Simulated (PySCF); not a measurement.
# MgF2 (SMILES [F][Mg][F]) at 6 levels

We compute a comparison of 6 runs (M06-2X/cc-pVTZ, PBE0/cc-pVTZ, TPSS/cc-pVTZ, r2SCAN/cc-pVTZ, SCS-MP2/cc-pVTZ, CCSD(T)/cc-pVTZ) of MgF2. 

Program for the calculation: PySCF 2.14.0.

3 further runs of the same task are left out: 3 set aside as unsound or not needed.

**What is known from experiment.**

All the values below are compiled ones from reference works, and they serve as general checks rather than fine tests.

The standard enthalpy of formation of the gas from the elements is given as −723.5 kJ/mol [1]. An older compiled value, −182.9 kcal/mol at 298.15 K [2], is about 40 kJ/mol more negative. The first is the better reference, since it lies close to the modern value of about −174 kcal/mol and the second does not.

The mean Mg–F bond energy is listed as 131.3 kcal/mol [5]. This is half the energy of separating the molecule into atoms, not the energy needed to remove the first fluorine. It is also an old figure, some 8 kcal/mol above what modern thermochemistry gives.

The Mg–F bond length is 177 pm in the isolated molecule [6], an older value from electron diffraction at high temperature. It is suited only to a check to within a few picometres, and thermal motion makes it longer than the calculated equilibrium distance.

Two sets of vibrational frequencies refer to molecules held in a matrix. One, listed for a linear molecule, has the symmetric stretch at 550, the bend at 249 and the antisymmetric stretch at 842 cm⁻¹ [3]. The other, listed for a bent molecule, has 477, 240 and 840 cm⁻¹ [4]. The bent geometry, the 477 cm⁻¹ assignment and the assignment of the bend have all been disputed, so the antisymmetric stretch is the most useful of the three for comparison. Anharmonicity and the interaction with the matrix both tend to place its observed band below the harmonic frequency calculated for the free molecule.

Sources

[1] a printed reference work, on thermodynamic data and electrode potentials of magnesium compounds
[2] a printed reference work, on thermodynamic tables of gaseous halides and elements
[3] a printed reference work, on vibrational frequencies of triatomic metal halide molecules
[4] a printed reference work, on vibrational frequencies of triatomic metal halides
[5] a printed reference work, on polar covalence and bond energies of gaseous halides
[6] a printed reference work, on bonding and geometry of period 3 fluorides

The runs below aren't set against these values.

## (1) The structure to begin with

The species is MgF2 (3 atoms), meant as a singlet with charge 0. As SMILES, `[F][Mg][F]`. The shape is that of a PBE0-D4/def2-TZVP optimisation.

Bond lengths: F1–Mg2 1.746 Å, Mg2–F3 1.746 Å. Angles: F1–Mg2–F3 180.0°.

## (2) The energy at M06-2X/cc-pVTZ (run 1)

Contents of calc.py:

```python
from pyscf import gto, dft

mol = gto.M(
    atom=[
    ('F', (-1.414800, 0.734800, -0.700800)),
    ('Mg', (-0.003600, -0.021600, -0.004400)),
    ('F', (1.407500, -0.778000, 0.691900)),
],
    charge=0,
    basis='cc-pvtz',
    verbose=3,
    max_memory=1860,
)

ks = dft.RKS(mol)
ks.xc = 'm06-2x'
ks.conv_tol = 1e-10
ks.grids.level = 5
ks.kernel()
if not ks.converged:
    ks = ks.newton().run(ks.mo_coeff, ks.mo_occ)

e_tot = ks.e_tot
print(f'total energy: {e_tot:.8f} hartree')
```

On the command line:

```sh
$ OMP_NUM_THREADS=1 python calc.py
```

The log of the run:

```text
converged SCF energy = -399.89794428795
total energy: -399.89794429 hartree
```

It took 18 s on 1 thread of Arm Neoverse V2, shared host; peak memory 0.48 GiB.

## (3) The energy at PBE0/cc-pVTZ (run 2)

Contents of run.py:

```python
from pyscf import gto, dft

molecule = gto.Mole()
molecule.atom = [
    ('F', (-1.414800, 0.734800, -0.700800)),
    ('Mg', (-0.003600, -0.021600, -0.004400)),
    ('F', (1.407500, -0.778000, 0.691900)),
]
molecule.basis = 'cc-pvtz'
molecule.max_memory = 1860
molecule.charge = 0
molecule.spin = 0
molecule.verbose = 3
molecule.build()

mf = dft.RKS(molecule)
mf.xc = 'pbe0'
mf.conv_tol = 1e-10
mf.grids.level = 5
mf.kernel()
if not mf.converged:
    mf = mf.newton().run(mf.mo_coeff, mf.mo_occ)

etot = mf.e_tot
print('E(%s) = %.9f' % ('PBE0', etot))
```

On the command line:

```sh
$ OMP_NUM_THREADS=1 python run.py
```

The log of the run:

```text
converged SCF energy = -399.680594478577
E(PBE0) = -399.680594479
```

It took 8.1 s on 1 thread of Arm Neoverse V2, shared host; peak memory 0.45 GiB.

Runs 3 to 5 aren't shown in full; the table further down has their settings and results.

## (4) The energy at CCSD(T)/cc-pVTZ (run 6)

Contents of geometry.xyz:

```xyz
3
F2Mg
F     -1.414800     0.734800    -0.700800
Mg    -0.003600    -0.021600    -0.004400
F      1.407500    -0.778000     0.691900
```

Contents of run.py:

```python
from pyscf import gto, cc

mol = gto.Mole()
mol.atom = 'geometry.xyz'
mol.charge = 0
mol.basis = 'cc-pvtz'
mol.max_memory = 1860
mol.verbose = 4
mol.build()

mf = mol.RHF()
mf.conv_tol = 1e-10
mf.kernel()
if not mf.converged:
    mf = mf.newton().run(mf.mo_coeff, mf.mo_occ)

mycc = cc.CCSD(mf, frozen=3)
mycc.kernel()
e_t = mycc.ccsd_t()
etot = mycc.e_tot + e_t
print('E(%s) = %.9f' % ('CCSD(T)', etot))
```

On the command line:

```sh
$ OMP_NUM_THREADS=1 python run.py
```

The log of the run:

```text
PySCF version 2.14.0

[INPUT] num. atoms = 3
[INPUT] num. electrons = 30
[INPUT] charge = 0
[INPUT] spin (= nelec alpha-beta = 2S) = 0
[INPUT] symmetry False subgroup None
[INPUT] Mole.unit = angstrom
[INPUT] Symbol           X                Y                Z      unit          X                Y                Z       unit  Magmom
[INPUT]  1 F     -1.414800000000   0.734800000000  -0.700800000000 AA   -2.673584521035   1.388570756330  -1.324320068095 Bohr   0.0
[INPUT]  2 Mg    -0.003600000000  -0.021600000000  -0.004400000000 AA   -0.006803014048  -0.040818084291  -0.008314794948 Bohr   0.0
[INPUT]  3 F      1.407500000000  -0.778000000000   0.691900000000 AA    2.659789520325  -1.470206924912   1.307501505587 Bohr   0.0

[... 44 lines left out ...]
converged SCF energy = -398.701669772441
[... 12 lines left out ...]
Init t2, MP2 energy = -399.27615935209  E_corr(MP2) -0.574489579649721
[... 13 lines left out ...]
CCSD converged
[... 2 lines left out ...]
E(CCSD(T)) = -399.288185748
```

Run time: 49 s. Hardware: 1 thread of Arm Neoverse V2, shared host; peak memory 0.59 GiB.

## (5) Overview of the runs

```csv
run,level,integration grid,frozen core orbitals,energy (Eh),dipole moment (D) of the reference,HOMO energy (eV),LUMO energy (eV),wall time
1,M06-2X/cc-pVTZ,5,–,-399.897944,0.00,-12.19,-1.12,18 s
2,PBE0/cc-pVTZ,5,–,-399.680594,0.00,-10.08,-1.65,8.1 s
3,TPSS/cc-pVTZ,5,–,-400.006899,0.00,-8.20,-2.11,18 s
4,r2SCAN/cc-pVTZ,5,–,-399.873710,0.00,-8.53,-1.79,16 s
5,SCS-MP2/cc-pVTZ,–,3,-399.259191,0.00,-15.36,0.45,1.8 s
6,CCSD(T)/cc-pVTZ,–,3,-399.288186,0.00,-15.36,0.45,49 s
```

## (6) What came out

| quantity | value |
| --- | --- |
| run 6: total energy | -399.28819 Eh |
| run 6: dipole moment (Hartree–Fock density) | 0.00 D |
| run 6: HOMO energy (Hartree–Fock orbitals) | -15.36 eV |
| run 6: LUMO energy (Hartree–Fock orbitals) | 0.45 eV |
| run 6: HOMO–LUMO gap (Hartree–Fock orbitals) | 15.81 eV |
| run 6: correlation energy (3 core orbitals frozen) | -586.5 mEh |
| run 6: (T) correction | -15.76 mEh |
| run 6: T1 diagnostic | 0.012 |

Over runs 1, 2, 3, 4 the HOMO–LUMO gap runs from 6.08 eV (TPSS/cc-pVTZ) to 11.07 eV (M06-2X/cc-pVTZ). Totals of different functionals can't be ranked against each other. All runs together took 1.8 min, the longest 49 s.
